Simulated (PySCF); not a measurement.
# QCISD(T)/STO-3G run of SiH4 (SMILES [SiH4])

What is the energy change on altering one bond length of SiH4 at QCISD(T)/STO-3G? The job is set up through a Python script.

The calculation is run with PySCF 2.14.0.

9 further runs of the same task are left out: 9 set aside as unsound or not needed.

**What is known from experiment.**

All values here are for the gas-phase molecule and come from reference works, so they suit general comparison rather than fine tests. The Si–H bond length is given as 1.480 ± 0.005 Å [3], with 1.479 Å [1] and 1.481 Å [2] beside it.

The vibrational fundamentals include the symmetric stretch ν₁ (a₁) at 2187.0 cm⁻¹, the antisymmetric stretch ν₃ (t₂) at 2190.6 cm⁻¹ and the bend ν₄ (t₂) at 914.2 cm⁻¹ [7]. Anharmonicity puts the observed stretches roughly 80 cm⁻¹ below harmonic frequencies, far more than the gap between the two.

The standard enthalpy of formation of the gas is 34.3 kJ/mol [4]; another compilation gives 8.2 kcal/mol at 298.15 K [6], which is the same value within rounding. Relative to a static reaction energy from solid silicon and H₂, zero-point motion raises the enthalpy by about 20 kJ/mol, and thermal terms at room temperature lower it by about 10 kJ/mol.

The first ionisation energy is 11.00 ± 0.02 eV [10]. This corresponds to the adiabatic threshold; vertical ionisation lies more than 1 eV higher, because the cation distorts strongly from the tetrahedral shape.

For the Si 2p core level, Rydberg series limits in soft X-ray absorption lie at 107.2 eV (2p₃/₂) and 107.8 eV (2p₁/₂) [9]. The difference of 0.6 eV is the spin-orbit splitting. Photoelectron spectroscopy gives a Si 2p binding energy of 107.1 eV [12], slightly below both limits.

Gas-kinetic measurements give Arrhenius activation energies for hydrogen abstraction. For attack by CF₃ they are 4.9 kcal/mol with SiH₄ and 6.0 kcal/mol with SiD₄; for CH₃ they are 6.9 and 8.2 kcal/mol [8]. Deuteration thus raises the activation energy by 1.1 and 1.3 kcal/mol, in the direction expected from the lower zero-point energy of the Si–D bond. These are fitted rate parameters, not classical barrier heights.

The remaining values are less secure. The bend ν₂ (e) is listed at 974.6 cm⁻¹ [7], a little above the usual value of about 970 cm⁻¹. Stretching frequencies of 2180 cm⁻¹ (symmetric) and 2183 cm⁻¹ (antisymmetric) [1] are old and several cm⁻¹ too low. A formation enthalpy of 30.54 kJ/mol [5] is likewise an older figure, below the now usual 34 kJ/mol. The average dipole polarizability of 5.44 × 10⁻²⁴ cm³ [11] is unusually high, the usual value being about 4.8 × 10⁻²⁴ cm³.

Sources

[1] a printed reference work, on XH stretching frequencies of simple hydrides
[2] a printed reference work, on equilibrium geometries of small hydride molecules
[3] a printed reference work, on bond lengths and angles of inorganic molecules
[4] a printed reference work, on standard thermodynamic data of inorganic substances
[5] a printed reference work, on standard thermochemical data of inorganic and organic substances
[6] a printed reference work, on standard thermochemical properties of inorganic compounds
[7] a printed reference work, on vibrational frequencies of small polyatomic molecules
[8] a printed reference work, on gas-phase hydrogen abstraction by radicals from silanes
[9] a printed reference work, on synchrotron absorption and photoionization spectroscopy of molecules
[10] a printed reference work, on ionisation energies of gas-phase atoms and small molecules
[11] a printed reference work, on average electric dipole polarizabilities of molecules
[12] a printed reference work, on core-level binding energies from photoelectron spectroscopy

This is context; the session makes no direct comparison.

## 1. The molecule

The species is SiH4 (5 atoms), meant as a singlet with charge 0. SMILES: `[SiH4]`. The coordinates come from a PBE0-D4/def2-TZVP relaxation.

Bond lengths: Si1–H2 1.485 Å, Si1–H3 1.485 Å, Si1–H4 1.485 Å, Si1–H5 1.485 Å. Angles: H2–Si1–H3 109.5°, H2–Si1–H4 109.5°, H2–Si1–H5 109.5°, H3–Si1–H4 109.5°, H3–Si1–H5 109.5°, H4–Si1–H5 109.5°.

## 2. A single-point energy at QCISD(T)/STO-3G

The input, job.py:

```python
from pyscf import gto, scf, cc

mol = gto.Mole()
mol.atom = '''
Si     0.000000     0.000000    -0.000100
H      0.967600    -0.688400     0.890900
H     -1.331000     0.044900     0.656000
H     -0.105100    -0.740300    -1.282600
H      0.468500     1.383800    -0.264200
'''
mol.charge = 0
mol.basis = 'sto-3g'
mol.verbose = 3
mol.max_memory = 1860
mol.build()

hf = scf.RHF(mol)
hf.conv_tol = 1e-10
hf.kernel()
if not hf.converged:
    hf = hf.newton().run(hf.mo_coeff, hf.mo_occ)

mycc = cc.QCISD(hf, frozen=5)
mycc.kernel()
e_t = mycc.qcisd_t()
e_final = mycc.e_tot + e_t
print(f'total energy: {e_final:.8f} hartree')
```

Started as:

```sh
$ OMP_NUM_THREADS=1 python job.py
```

What it wrote:

```text
converged SCF energy = -287.909069067248
E(QCISD) = -287.9796146262341  E_corr = -0.07054555898658266
QCISD(T) correction = -0.000362421214976163
total energy: -287.97997705 hartree
```

Wall time 0.68 s (1 thread of Arm Neoverse V1, shared host); peak memory 0.1 GiB.

## 3. The distorted shape

The input, calc.py:

```python
from pyscf import gto, scf, cc

mol = gto.Mole()
mol.atom = [
    ('Si', (-0.093712, -0.276795, 0.052727)),
    ('H', (0.873888, -0.965195, 0.943727)),
    ('H', (-1.424712, -0.231895, 0.708827)),
    ('H', (-0.198812, -1.017095, -1.229773)),
    ('H', (0.468500, 1.383800, -0.264200)),
]
mol.verbose = 3
mol.max_memory = 1860
mol.basis = 'sto-3g'
mol.build()

mf = scf.RHF(mol)
mf.conv_tol = 1e-10
mf.kernel()
if not mf.converged:
    mf = mf.newton().run(mf.mo_coeff, mf.mo_occ)

mycc = cc.QCISD(mf, frozen=5)
mycc.kernel()
e_t = mycc.qcisd_t()
etot = mycc.e_tot + e_t
print('E = %.10f Eh' % etot)
```

Started as:

```sh
$ OMP_NUM_THREADS=1 python calc.py
```

What it wrote:

```text
converged SCF energy = -287.863164536507
E(QCISD) = -287.9450360621852  E_corr = -0.08187152567799963
QCISD(T) correction = -0.000514108253360873
E = -287.9455501704 Eh
```

Run time: 0.68 s. Hardware: 1 thread of Arm Neoverse V1, shared host; peak memory 0.1 GiB.

## 4. Results

Level: QCISD(T)/STO-3G, 5 core orbitals frozen.

| quantity | value |
| --- | --- |
| first shape: total energy | -287.97998 Eh |
| first shape: dipole moment (Hartree–Fock density) | 0.00 D |
| first shape: HOMO energy (Hartree–Fock orbitals) | -11.44 eV |
| first shape: LUMO energy (Hartree–Fock orbitals) | 14.05 eV |
| first shape: HOMO–LUMO gap (Hartree–Fock orbitals) | 25.49 eV |
| first shape: correlation energy (5 core orbitals frozen) | -70.9 mEh |
| first shape: (T) correction | -0.36 mEh |
| first shape: T1 diagnostic | 0.004 |
| distorted shape: total energy | -287.94555 Eh |
| distorted shape: dipole moment (Hartree–Fock density) | 0.25 D |
| distorted shape: HOMO energy (Hartree–Fock orbitals) | -9.88 eV |
| distorted shape: LUMO energy (Hartree–Fock orbitals) | 10.39 eV |
| distorted shape: HOMO–LUMO gap (Hartree–Fock orbitals) | 20.27 eV |
| distorted shape: correlation energy (5 core orbitals frozen) | -82.4 mEh |
| distorted shape: (T) correction | -0.51 mEh |
| distorted shape: T1 diagnostic | 0.005 |
| energy change with the Si1–H5 bond stretched from 1.485 to 1.782 Å | 0.937 eV |

What this shows: With the Si1–H5 bond stretched from 1.485 to 1.782 Å the energy rises by 0.94 eV (21.6 kcal/mol). The first shape isn't relaxed at this level, so the change isn't measured from a minimum. The minimal basis adds a large error of its own. Mulliken charges (first shape) of the mean-field density run from -0.16 on H2 to +0.62 on Si1; they depend strongly on the basis. The triples (first shape) make up 0.5 % of the correlation energy. Mulliken charges (distorted shape) of the mean-field density run from -0.15 on H5 to +0.61 on Si1; they depend strongly on the basis. The triples (distorted shape) make up 0.6 % of the correlation energy.
